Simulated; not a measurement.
# InP: one run, from forces to fields

One self-consistent run on InP (a database entry, slightly rescaled), nothing relaxed, to see its forces and stress, its levels, and how its atoms share the electrons.

Method: DFT, PBE, no spin polarisation, plane waves, PAW.

**1. Geometry**

The structure is cubic, space group F-43m (No. 216). Conventional cell: a = 5.855 Å, b = 5.855 Å, c = 5.855 Å, α = 90.00°, β = 90.00°, γ = 90.00°. In (site symmetry -43m) is surrounded by 4 P at 2.54 Å. P (site symmetry -43m) has 4 In at 2.54 Å as nearest neighbours.

Coordinates:

```
CELL_PARAMETERS angstrom
0.00000 2.92771 2.92771
2.92771 0.00000 2.92771
2.92771 2.92771 0.00000
ATOMIC_POSITIONS crystal
In 0.00000 0.00000 0.00000
P 0.25000 0.25000 0.25000
```

Its first density is an earlier solution for the same cell, read from a checkpoint.

**2. The calculation**

input.yaml

```yaml
crystal:
  lattice:
    - [0.0, 2.927713, 2.927713]
    - [2.927713, 0.0, 2.927713]
    - [2.927713, 2.927713, 0.0]
  atoms:
    - { symbol: In, position: [0.0, 0.0, 0.0] }
    - { symbol: P, position: [0.25, 0.25, 0.25] }
  symmetry: { tolerance: 0.0003 }
kpoints:
  mp_grid: { grid: [8, 8, 8], shift: [0, 0, 0] }
  band_path:
    path:
      - [0.0, 0.0, 0.0]
      - [-0.5, -0.5, 0.0]
      - [-0.375, -0.375, 0.25]
      - [-0.375, 0.0, 0.375]
      - [0.0, 0.0, 0.0]
      - [0.0, 0.0, 0.5]
      - [-0.5, -0.25, 0.25]
      - [-0.5, -0.5, 0.0]
    npoints: 8
magnetization:
  spin_polarized: false
scf:
  occupations: { method: fermi_dirac }
  lower_state_search: "off"
  max_iter: 200
hamiltonian:
  pseudopotentials: { kind: paw }
  xc: pbe
basis:
  ecutwfc: 420
  fft_grid_basis: typed
output:
  forces: true
  stress: true
  eigenvalues: true
  bader: true
  populations: true
  elf: true
  write_potential: true
  volumetric_format: npy
  dos:
    e_range: [-12, 8]
    de: 0.05
    projected: { site_lists: { In: [In], P: [P] } }
checkpoint:
  read: saved_state
```

Before running it: what results should come out? Wanted: largest force; pressure; gap; Bader charges.

**Answer**, as computed:

```
                                      quantity                value
                                 largest force           0.000 eV/Å
                                      pressure              3.6 GPa
formation energy (elements from separate runs)        -0.23 eV/atom
                           gap (mesh and path)      0.73 eV, direct
                                 Bader charges  In +0.89, P -0.89 e
```

The levels show a gap of 0.73 eV, direct at the points sampled. A semilocal functional usually gives too small a gap. Set against separate runs on the elements (In body-centred tetragonal, P black phosphorus), it forms at -0.23 eV per atom, so it holds against falling apart into elements. In loses most charge (+0.89 e on average) and P gains most (-0.89 e). The pressure of 3.6 GPa says the cell is too small.

Measured gap of InP: 1.4236 eV (direct; 1.6 K; a printed reference work, data compilation). This calculation gives 0.73 eV (-48.7 %). The calculation is for zero temperature, without spin-orbit coupling, at a pressure of 3.6 GPa, and reads a Kohn-Sham gap on the points sampled.

**Sources of the measured values.**

A printed reference work, data compilation reports, for a bulk crystal of InP at 1.6 K: band gap 1.4236 eV (direct).

The run behind this (2 atoms in its input) needed 24 s of wall time on one thread (processor not recorded). The program was a development build.
